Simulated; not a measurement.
**One shape, several levels: CH2 (SMILES [CH2])**

Wanted: a comparison of 6 runs (U-r2SCAN/3-21G, U-r2SCAN0/3-21G, U-wB97M-V/cc-pVDZ, UB3LYP/cc-pVDZ, UCAM-B3LYP/cc-pVDZ, UMP2/cc-pVDZ) of CH2. 

The results are computed with an electronic-structure code.

61 further runs of the same task are left out: 2 that didn't finish, 59 set aside as unsound or not needed.

**Experimental background.**

Methylene has a triplet ground state, ³B₁, and a low-lying singlet, ¹A₁, which must be kept apart in any comparison. Compiled gas-phase enthalpies of formation are 392.9 kJ/mol at 0 K and 392 kJ/mol at 298 K [2], with a further standard value of 390.4 kJ/mol [3]. They fit the triplet, since the singlet lies roughly 40 kJ/mol higher. An old compiled value, 92.25 ± 1 kcal/mol at 0 K [1], is about 7 kJ/mol below the other 0 K value, a gap wider than its own uncertainty, and is doubtful. In a calculation that goes through atomisation, zero-point motion matters most: it makes the 0 K atomisation energy roughly 45 kJ/mol smaller than the static one. ZEKE photoelectron spectroscopy of the gas-phase radical gives an adiabatic ionisation energy of 10.3864 ± 0.0004 eV from the triplet ground state [5]. A compiled first ionisation energy of 10.396 eV [6] is higher by about 0.01 eV, far more than the ZEKE uncertainty. The compiled electron affinity is 0.652 ± 0.006 eV [4].

The compiled C–H length in the triplet is 1.078 Å [9] or, in an older value, 1.08 Å [8]; another compilation gives 1.085 Å for methylene without naming the state [7], which is somewhat too long for the triplet and should not be preferred. In the singlet the bond is longer, 1.111 Å [9]. The H–C–H angle separates the two states far more clearly. A spectroscopic value of 136° [10] fits the triplet, though it is an older figure and later work gives about 134°. For the singlet the compiled angles are 102.4° [8] and 103.2° [11]; the second is an old value, and later work supports the first. The triplet bends easily towards linearity, so vibrational averaging opens its angle beyond the equilibrium one. These compiled geometries serve to identify the state rather than as fine tests of a method.

Sources

[1] a printed reference work, on enthalpies of formation of small gas molecules
[2] a printed reference work, on gas-phase heats of formation of small molecules
[3] a printed reference work, on standard thermodynamic properties of chemical substances
[4] a printed reference work, on electron affinities of molecules and radicals
[5] a printed reference work, on photoelectron spectroscopy and thermochemistry of reactive organic molecules
[6] a printed reference work, on gas-phase proton affinities and ionisation energies
[7] a printed reference work, on fitting interatomic potentials for hydrocarbons
[8] a printed reference work, on diatomics-in-molecules potential energy surfaces of small hydrides
[9] a printed reference work, on equilibrium geometries of small main-group molecules
[10] a printed reference work, on molecular orbital theory and small molecule structures
[11] a printed reference work, on semiempirical molecular orbital calculations of molecular geometries

This is context; the session makes no direct comparison.

## 1. The system as given

CH2 has 3 atoms, charge 0, and is taken as a triplet. As SMILES, `[CH2]`. The H3–C1 distance was set to 2.654 Å, away from the relaxed value. At this shape a bond of the SMILES string is far longer than usual.

Bond lengths: C1–H2 1.062 Å.

## 2. The energy at U-r2SCAN/3-21G (run 1)

Input file run.yaml:

```yaml
crystal:
  periodic: [false, false, false]
  atoms:
    - symbol: C
      position_ang: [1.467449, 0.272792, 0.843039]
    - symbol: H
      position_ang: [1.854669, 1.210692, 1.155929]
    - symbol: H
      position_ang: [-0.709640, -0.525520, -0.448790]
basis:
  gaussian:
    orbitals: 3-21G.json
magnetization:
  spin_polarized: true
  initial_magnetization: 2
hamiltonian:
  xc: {name: r2SCAN}
accuracy: high
```

The basis set 3-21G is read from a file made from the Basis Set Exchange's data (not shown).

Command:

```sh
$ dft run run.yaml --threads 1 --pin off --max-ram 2610MiB --events-out events.jsonl --progress --plain --runs-dir runs
```

The program printed:

```text
Warning: RAYON_NUM_THREADS=1 ignored (pool sized by the plan → 1); use --threads N
Functional definition: r2SCAN
  name "r2SCAN"
  parameter k0 = 0.174
  parameter k1 = 0.065
  parameter a1 = 4.9479
  exchange = r2scan_x(k0 = k0, k1 = k1, a1 = a1)
  correlation = r2scan_c
243 factors; integrals over basis functions are off by at most 7.2e-9 eV
mean field evaluation 1: about -1049.4908 eV, gradient 1.9e1 eV
mean field evaluation 2: about -1040.3581 eV, gradient 3.0e1 eV
mean field evaluation 4: about -1053.6394 eV, gradient 3.8e0 eV
mean field evaluation 8: about -1054.0223 eV, gradient 3.7e-1 eV
mean field evaluation 16: about -1054.0302 eV, gradient 9.8e-4 eV
mean field evaluation 32: about -1052.2529 eV, gradient 7.4e0 eV
mean field evaluation 64: about -1053.2438 eV, gradient 3.6e0 eV
mean field -1054.03019059 eV, -38.7348950568 hartree, gradient 1.7e-8 eV, S^2 2.303793; 9 other end points of the search recorded, 0 dependent functions left out
reference -1054.03019126 eV, -38.7348950816 hartree; 5, 3 occupied and 8, 10 virtual orbitals, 243 factors
Total energy: -1054.03019126 eV, -38.7348950816 hartree
```

Wall time 4.2 s (1 thread of Arm Neoverse V2, shared host); peak memory 0.12 GiB.

## 3. A single-point energy at U-r2SCAN0/3-21G (run 2)

Input file input.yaml:

```yaml
crystal:
  periodic: [false, false, false]
  atoms:
    - {symbol: C, position_ang: [1.467449, 0.272792, 0.843039]}
    - {symbol: H, position_ang: [1.854669, 1.210692, 1.155929]}
    - {symbol: H, position_ang: [-0.709640, -0.525520, -0.448790]}
basis:
  gaussian: {orbitals: 3-21G.json}
magnetization: {spin_polarized: true, initial_magnetization: 2}
hamiltonian: {xc: {name: r2SCAN0}}
accuracy: high
```

The basis set 3-21G is read from a file made from the Basis Set Exchange's data (not shown).

Command:

```sh
$ dft run input.yaml --threads 1 --pin off --max-ram 2610MiB --events-out events.jsonl --progress --plain --runs-dir runs
```

The program printed:

```text
Warning: RAYON_NUM_THREADS=1 ignored (pool sized by the plan → 1); use --threads N
Functional definition: r2SCAN0
  name "r2SCAN0"
  parameter a = 0.25
  parameter k0 = 0.174
  parameter k1 = 0.065
  parameter a1 = 4.9479
  exchange = (1 - a)*r2scan_x(k0 = k0, k1 = k1, a1 = a1) + a*exact_x
  correlation = r2scan_c
243 factors; integrals over basis functions are off by at most 7.2e-9 eV
mean field evaluation 1: about -1051.2958 eV, gradient 1.3e1 eV
mean field evaluation 2: about -1046.4480 eV, gradient 2.3e1 eV
mean field evaluation 4: about -1053.8567 eV, gradient 1.3e0 eV
mean field evaluation 8: about -1053.9998 eV, gradient 2.7e-1 eV
mean field evaluation 16: about -1054.0070 eV, gradient 4.2e-3 eV
mean field evaluation 32: about -1054.0070 eV, gradient 8.2e-8 eV
mean field evaluation 64: about -1053.7357 eV, gradient 1.4e0 eV
mean field -1054.00695737 eV, -38.7340412518 hartree, gradient 1.8e-8 eV, S^2 2.332481; 5 other end points of the search recorded, 0 dependent functions left out
reference -1054.00695789 eV, -38.7340412708 hartree; 5, 3 occupied and 8, 10 virtual orbitals, 243 factors
Total energy: -1054.00695789 eV, -38.7340412708 hartree
```

It took 3.6 s on 1 thread of Arm Neoverse V2, shared host; peak memory 0.12 GiB.

Runs 3 to 4 aren't shown in full; the table further down has their settings and results.

## 4. A single-point energy at UCAM-B3LYP/cc-pVDZ (run 5)

Input file job.yaml:

```yaml
crystal:
  periodic: [false, false, false]
  atoms:
    - {symbol: C, position_ang: [1.467449, 0.272792, 0.843039]}
    - {symbol: H, position_ang: [1.854669, 1.210692, 1.155929]}
    - {symbol: H, position_ang: [-0.709640, -0.525520, -0.448790]}
basis:
  gaussian:
    orbitals: cc-pVDZ
total_charge: 0
magnetization:
  spin_polarized: true
  initial_magnetization: 2
hamiltonian:
  xc: {name: CAM-B3LYP}
accuracy: high
```

Command:

```sh
$ dft run job.yaml --threads 1 --pin off --max-ram 2610MiB --events-out events.jsonl --progress --plain --runs-dir runs
```

The program printed, shortened:

```text
Warning: RAYON_NUM_THREADS=1 ignored (pool sized by the plan → 1); use --threads N
Functional definition: CAM-B3LYP
  name "CAM-B3LYP"
[...]
433 factors; integrals over basis functions are off by at most 3.1e-9 eV
159 factors; integrals over basis functions are off by at most 1.8e-9 eV
[...]
mean field -1060.05090361 eV, -38.9561521794 hartree, gradient 9.9e-8 eV, S^2 2.154735; 3 other end points of the search recorded, 0 dependent functions left out
reference -1060.05091761 eV, -38.9561526940 hartree; 5, 3 occupied and 19, 21 virtual orbitals, 433 factors
Total energy: -1060.05091761 eV, -38.9561526940 hartree
```

Run time: 1.2 s. Hardware: 1 thread of Arm Neoverse V2, shared host.

## 5. The energy at UMP2/cc-pVDZ (run 6)

Input file in.yaml:

```yaml
crystal:
  periodic: [false, false, false]
  atoms:
    - {symbol: C, position_ang: [1.467449, 0.272792, 0.843039]}
    - {symbol: H, position_ang: [1.854669, 1.210692, 1.155929]}
    - {symbol: H, position_ang: [-0.709640, -0.525520, -0.448790]}
basis:
  gaussian:
    orbitals: cc-pVDZ
magnetization:
  spin_polarized: true
  initial_magnetization: 2
correlation:
  method: mp2
  frozen_orbitals: {C: 1, H: 0}
accuracy: high
```

Command:

```sh
$ dft run in.yaml --threads 1 --pin off --max-ram 2610MiB --events-out events.jsonl --progress --plain --runs-dir runs
```

The program printed, shortened:

```text
Warning: RAYON_NUM_THREADS=1 ignored (pool sized by the plan → 1); use --threads N
Functional definition: HF
  name "HF"
[...]
433 factors; integrals over basis functions are off by at most 3.1e-9 eV
[...]
mean field -1055.31037879 eV, -38.7819411054 hartree, gradient 6.8e-8 eV, S^2 2.962183; 9 other end points of the search recorded, 0 dependent functions left out
1 core orbitals not correlated: weight in the atoms' cores, before any rotation towards them, 1.000 or more for the frozen orbitals, at most 0.000 for the correlated occupied ones
reference -1055.31037879 eV, -38.7819411054 hartree; 4, 2 occupied and 19, 21 virtual orbitals, 433 factors
second order -1.66652190 eV of doubles, -0.00000000 eV of singles
Total energy: -1056.97690069 eV, -38.8431846556 hartree
```

Wall time 0.24 s (1 thread of Arm Neoverse V2, shared host).

## 6. All runs side by side

| run | level | frozen core orbitals | energy (Eh) | ⟨S²⟩ | wall time |
| --- | --- | --- | --- | --- | --- |
| 1 | U-r2SCAN/3-21G | – | -38.734895 | 2.304 | 4.2 s |
| 2 | U-r2SCAN0/3-21G | – | -38.734041 | 2.332 | 3.6 s |
| 3 | U-wB97M-V/cc-pVDZ | – | -38.950681 | 2.031 | 17 s |
| 4 | UB3LYP/cc-pVDZ | – | -38.986901 | 2.141 | 0.97 s |
| 5 | UCAM-B3LYP/cc-pVDZ | – | -38.956153 | 2.155 | 1.2 s |
| 6 | UMP2/cc-pVDZ | 1 | -38.843185 | 2.962 | 0.24 s |

## 7. What came out

| quantity | value |
| --- | --- |
| run 6: total energy | -38.84318 Eh |
| run 6: correlation energy (1 core orbital frozen) | -61.2 mEh |
| run 6: ⟨S²⟩ of the reference determinant | 2.962 |

Totals of different functionals can't be ranked against each other. Spin contamination of the reference: run 6 ⟨S²⟩ = 2.96, run 2 ⟨S²⟩ = 2.33, run 1 ⟨S²⟩ = 2.30, run 5 ⟨S²⟩ = 2.15, run 4 ⟨S²⟩ = 2.14. Where it is this large, the reference is a mixture of spin states, and values that rest on it are in doubt. All runs together took 27 s, the longest 17 s.
